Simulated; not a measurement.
# triplet SiCl2 at 6 levels

Wanted: a comparison of 6 runs (U-r2SCAN0/STO-3G, U-wB97M-V/STO-3G, U-wB97X/STO-3G, UCAM-B3LYP/STO-3G, UMP2/STO-3G, UCCSDTQ/STO-3G) of triplet SiCl2. 

Program for the calculation: unnamed code.

39 further runs of the same task are left out: 5 that didn't finish, 34 set aside as unsound or not needed.

**What is known from experiment.**

Dichlorosilylene is a bent triatomic molecule with a singlet ground state, ¹A₁. The properties below are for the gas and are quoted from reference works.

Spectroscopy gives a ground-state Si–Cl bond length r₀ of 2.068 Å and a Cl–Si–Cl angle of 101.5° [4]. The r₀ length includes zero-point motion and should exceed the equilibrium length of a static calculation by a few thousandths of an ångström. The symmetric stretch ν₁ lies at 521.6 cm⁻¹ and the bend ν₂ at 200.6 cm⁻¹ [4].

The origin T₀₀ of the transition from the ground state to the excited ¹B₁ state is at 30013.5 cm⁻¹ [4], about 3.7 eV. In the excited state the bond shortens to 2.032 Å and the angle opens to 123.4° [4]. Because the angle changes by 21.9°, a vertical excitation energy calculated at the ground-state geometry lies above T₀₀; the closer counterpart is the energy difference between the two relaxed states, corrected for their zero-point energies. Laser-induced fluorescence detects the molecule in silicon chloride or chlorine plasmas with excitation at 320 nm [5]. That photon energy is about 0.15 eV above the origin, so the wavelength does not mark the origin itself.

For the standard enthalpy of formation of the gas, one compilation lists −171 ± 3 kJ/mol from mass spectrometry, −167 kJ/mol from tensimetric work and −163 ± 2 kJ/mol from flow, static and equilibrium measurements [1]. Other compiled values are −169 ± 3 kJ/mol at 298 K [3] and −165.64 kJ/mol [2]. These values span 8 kJ/mol, and the stated error ranges of the two extremes do not overlap. They can expose a gross error in a calculated enthalpy but are not a fine test.

Sources

[1] a printed reference work, on structures and heats of formation of silylenes
[2] a printed reference work, on thermochemical and exergy tables of inorganic chemicals
[3] a printed reference work, on enthalpies of formation of free radicals
[4] a printed reference work, on spectroscopy of triatomic heavy carbene analogs
[5] a printed reference work, on laser-induced fluorescence detection of plasma species

The runs below aren't set against these values.

## (1) Starting point

SiCl2 has 3 atoms, charge 0, and is taken as a triplet. As SMILES of the parent species, `Cl[Si]Cl`. Geometry: relaxed at PBE0-D4/def2-TZVP. That shape belongs to the parent species and isn't relaxed for this state.

Bond lengths: Cl1–Si2 2.077 Å, Si2–Cl3 2.077 Å. Angles: Cl1–Si2–Cl3 101.3°.

## (2) The energy at U-r2SCAN0/STO-3G (run 1)

Input file in.yaml:

```yaml
crystal:
  periodic: [false, false, false]
  atoms:
    - symbol: Cl
      position_ang: [0.293800, 1.603800, 0.338000]
    - symbol: Si
      position_ang: [-0.770100, -0.010400, -0.422000]
    - symbol: Cl
      position_ang: [0.476300, -1.593400, 0.084000]
basis:
  gaussian: {orbitals: STO-3G}
magnetization: {spin_polarized: true, initial_magnetization: 2}
hamiltonian: {xc: {name: r2SCAN0}}
accuracy: high
```

Started as:

```bash
dft run in.yaml --threads 1 --pin off --max-ram 2610MiB --events-out events.jsonl --progress --plain --runs-dir runs
```

Log:

```text
Warning: RAYON_NUM_THREADS=1 ignored (pool sized by the plan → 1); use --threads N
Functional definition: r2SCAN0
  name "r2SCAN0"
  parameter a = 0.25
  parameter k0 = 0.174
  parameter k1 = 0.065
  parameter a1 = 4.9479
  exchange = (1 - a)*r2scan_x(k0 = k0, k1 = k1, a1 = a1) + a*exact_x
  correlation = r2scan_c
481 factors; integrals over basis functions are off by at most 1.5e-8 eV
mean field evaluation 1: about -32556.3811 eV, gradient 1.2e1 eV
mean field evaluation 2: about -32556.6665 eV, gradient 1.1e1 eV
mean field evaluation 4: about -32557.8564 eV, gradient 1.1e-1 eV
mean field evaluation 8: about -32557.8738 eV, gradient 7.2e-3 eV
mean field evaluation 16: about -32557.8738 eV, gradient 5.5e-7 eV
mean field -32557.87379184 eV, -1196.4797933305 hartree, gradient 4.5e-8 eV, S^2 2.001881; 0 other end points of the search recorded, 0 dependent functions left out
reference -32557.87379227 eV, -1196.4797933465 hartree; 25, 23 occupied and 2, 4 virtual orbitals, 481 factors
Total energy: -32557.87379227 eV, -1196.4797933465 hartree
```

Run time: 6.6 s. Hardware: 1 thread of Arm Neoverse V1, shared host; peak memory 0.24 GiB.

## (3) A single-point energy at U-wB97M-V/STO-3G (run 2)

Input file input.yaml:

```yaml
crystal:
  periodic: [false, false, false]
  atoms:
    - symbol: Cl
      position_ang: [0.293800, 1.603800, 0.338000]
    - symbol: Si
      position_ang: [-0.770100, -0.010400, -0.422000]
    - symbol: Cl
      position_ang: [0.476300, -1.593400, 0.084000]
basis:
  gaussian: {orbitals: STO-3G}
magnetization: {spin_polarized: true, initial_magnetization: 2}
hamiltonian: {xc: {name: wB97M-V}}
accuracy: high
```

Started as:

```bash
dft run input.yaml --threads 1 --pin off --max-ram 2610MiB --events-out events.jsonl --progress --plain --runs-dir runs
```

Log:

```text
Warning: RAYON_NUM_THREADS=1 ignored (pool sized by the plan → 1); use --threads N
Functional definition: wB97M-V
  name "wB97M-V"
  parameter omega = 0.3/bohr
  parameter cx = 0.15
  parameter cx01 = 1.007
  parameter cx10 = 0.259
  parameter css00 = 0.443
  parameter css04 = -1.437
  parameter css10 = -4.535
  parameter css20 = -3.390
  parameter css43 = 4.278
  parameter cos00 = 1.000
  parameter cos10 = 1.358
  parameter cos20 = 2.924
  parameter cos21 = -8.812
  parameter cos60 = -1.390
  parameter cos61 = 9.142
  parameter b = 6.0
  parameter c = 0.01
  gx(w, u) = 1 - cx + cx01*u + cx10*w
  gss(w, u) = css00 + css04*u^4 + css10*w + css20*w^2 + css43*w^4*u^3
  gos(w, u) = cos00 + cos10*w + (cos20 + cos21*u)*w^2 + (cos60 + cos61*u)*w^6
  exchange = spin_sum(e_x_unif_sr(omega)*gx(b97_w, b97_u_x)) + cx*exact_x_sr(omega) + exact_x_lr(omega)
  correlation = spin_sum(e_c_pw_mod_same_spin*gss(b97_w, b97_u_same))
      + integral(e_c_pw_mod_opposite_spin*gos(b97_w_opposite, b97_u_opposite)) + vv10(b, c)
481 factors; integrals over basis functions are off by at most 1.5e-8 eV
156 factors; integrals over basis functions are off by at most 9.7e-10 eV
mean field evaluation 1: about -32559.3841 eV, gradient 1.2e1 eV
mean field evaluation 2: about -32560.8136 eV, gradient 5.0e0 eV
mean field evaluation 4: about -32561.0459 eV, gradient 1.4e-1 eV
mean field evaluation 8: about -32561.0492 eV, gradient 8.0e-3 eV
mean field evaluation 16: about -32561.0492 eV, gradient 2.4e-6 eV
mean field -32561.04917599 eV, -1196.5964865457 hartree, gradient 4.9e-8 eV, S^2 2.001443; 0 other end points of the search recorded, 0 dependent functions left out
reference -32561.04917795 eV, -1196.5964866177 hartree; 25, 23 occupied and 2, 4 virtual orbitals, 481 factors
Total energy: -32561.04917795 eV, -1196.5964866177 hartree
```

Wall time 28 s (1 thread of Arm Neoverse V1, shared host); peak memory 0.52 GiB.

Run 3 isn't shown in full; the table further down has it.

## (4) A single-point energy at UCAM-B3LYP/STO-3G (run 4)

Edit in.yaml of step 2 so:

```diff
@@ -10,5 +10,9 @@
 basis:
-  gaussian: {orbitals: STO-3G}
-magnetization: {spin_polarized: true, initial_magnetization: 2}
-hamiltonian: {xc: {name: r2SCAN0}}
+  gaussian:
+    orbitals: STO-3G
+magnetization:
+  spin_polarized: true
+  initial_magnetization: 2
+hamiltonian:
+  xc: {name: CAM-B3LYP}
 accuracy: high
```

Started as:

```bash
dft run in.yaml --threads 1 --pin off --max-ram 2610MiB --events-out events.jsonl --progress --plain --runs-dir runs
```

Log:

```text
Warning: RAYON_NUM_THREADS=1 ignored (pool sized by the plan → 1); use --threads N
Functional definition: CAM-B3LYP
  name "CAM-B3LYP"
  parameter alpha = 0.19
  parameter beta = 0.46
  parameter omega = 0.33/bohr
  parameter ac = 0.81
  exchange = (1 - alpha - beta)*b88_x + beta*b88_x_sr(omega) + alpha*exact_x + beta*exact_x_lr(omega)
  correlation = (1 - ac)*vwn5_c + ac*lyp_c
481 factors; integrals over basis functions are off by at most 1.5e-8 eV
168 factors; integrals over basis functions are off by at most 1.0e-9 eV
mean field evaluation 1: about -32554.8329 eV, gradient 1.2e1 eV
mean field evaluation 2: about -32555.8855 eV, gradient 7.7e0 eV
mean field evaluation 4: about -32556.4529 eV, gradient 9.8e-2 eV
mean field evaluation 8: about -32556.4589 eV, gradient 1.6e-3 eV
mean field evaluation 16: about -32556.4589 eV, gradient 1.4e-7 eV
mean field -32556.45886673 eV, -1196.4277957918 hartree, gradient 1.9e-8 eV, S^2 2.001617; 0 other end points of the search recorded, 0 dependent functions left out
reference -32556.45887971 eV, -1196.4277962691 hartree; 25, 23 occupied and 2, 4 virtual orbitals, 481 factors
Total energy: -32556.45887971 eV, -1196.4277962691 hartree
```

It took 2.8 s on 1 thread of Arm Neoverse V1, shared host; peak memory 0.15 GiB.

Run 5 isn't shown in full; the table further down has it.

## (5) The energy at UCCSDTQ/STO-3G (run 6)

Input file run.yaml:

```yaml
crystal:
  periodic: [false, false, false]
  atoms:
    - {symbol: Cl, position_ang: [0.293800, 1.603800, 0.338000]}
    - {symbol: Si, position_ang: [-0.770100, -0.010400, -0.422000]}
    - {symbol: Cl, position_ang: [0.476300, -1.593400, 0.084000]}
basis:
  gaussian:
    orbitals: STO-3G
accuracy: high
correlation:
  method: ccsdtq
  frozen_orbitals: {Cl: 5, Si: 5}
magnetization:
  spin_polarized: true
  initial_magnetization: 2
scf:
  omitted_lower_state_checks: [cluster_reference, increment]
```

Started as:

```bash
dft run run.yaml --threads 1 --pin off --max-ram 2610MiB --events-out events.jsonl --progress --plain --runs-dir runs
```

Log:

```text
Warning: RAYON_NUM_THREADS=1 ignored (pool sized by the plan → 1); use --threads N
[... 11 lines left out ...]
15 core orbitals not correlated: weight in the atoms' cores, before any rotation towards them, 1.000 or more for the frozen orbitals, at most 0.000 for the correlated occupied ones
[... 26 lines left out ...]
Total energy: -32512.19315140 eV, -1194.8010607579 hartree
Checks for a lower state left out: cluster_reference, increment
```

It took 71 s on 1 thread of Arm Neoverse V1, shared host; peak memory 0.48 GiB.

## (6) Overview of the runs

```tsv
run	level	frozen core orbitals	energy (Eh)	⟨S²⟩	wall time
1	U-r2SCAN0/STO-3G	–	-1196.479793	2.002	6.6 s
2	U-wB97M-V/STO-3G	–	-1196.596487	2.001	28 s
3	U-wB97X/STO-3G	–	-1196.480344	2.002	11 s
4	UCAM-B3LYP/STO-3G	–	-1196.427796	2.002	2.8 s
5	UMP2/STO-3G	15	-1194.790472	2.002	0.22 s
6	UCCSDTQ/STO-3G	15	-1194.801061	2.002	71 s
```

## (7) Results

| quantity | value |
| --- | --- |
| run 6: total energy | -1194.80106 Eh |
| run 6: correlation energy (15 core orbitals frozen) | -34.6 mEh |
| run 6: ⟨S²⟩ of the reference determinant | 2.002 |
| run 6: T1 diagnostic | 0.011 |

In words: Totals of different functionals can't be ranked against each other. In runs 1, 2, 3, 4, 5, 6 the basis is minimal, so the values are rough. All runs together took 2 min, the longest 71 s.
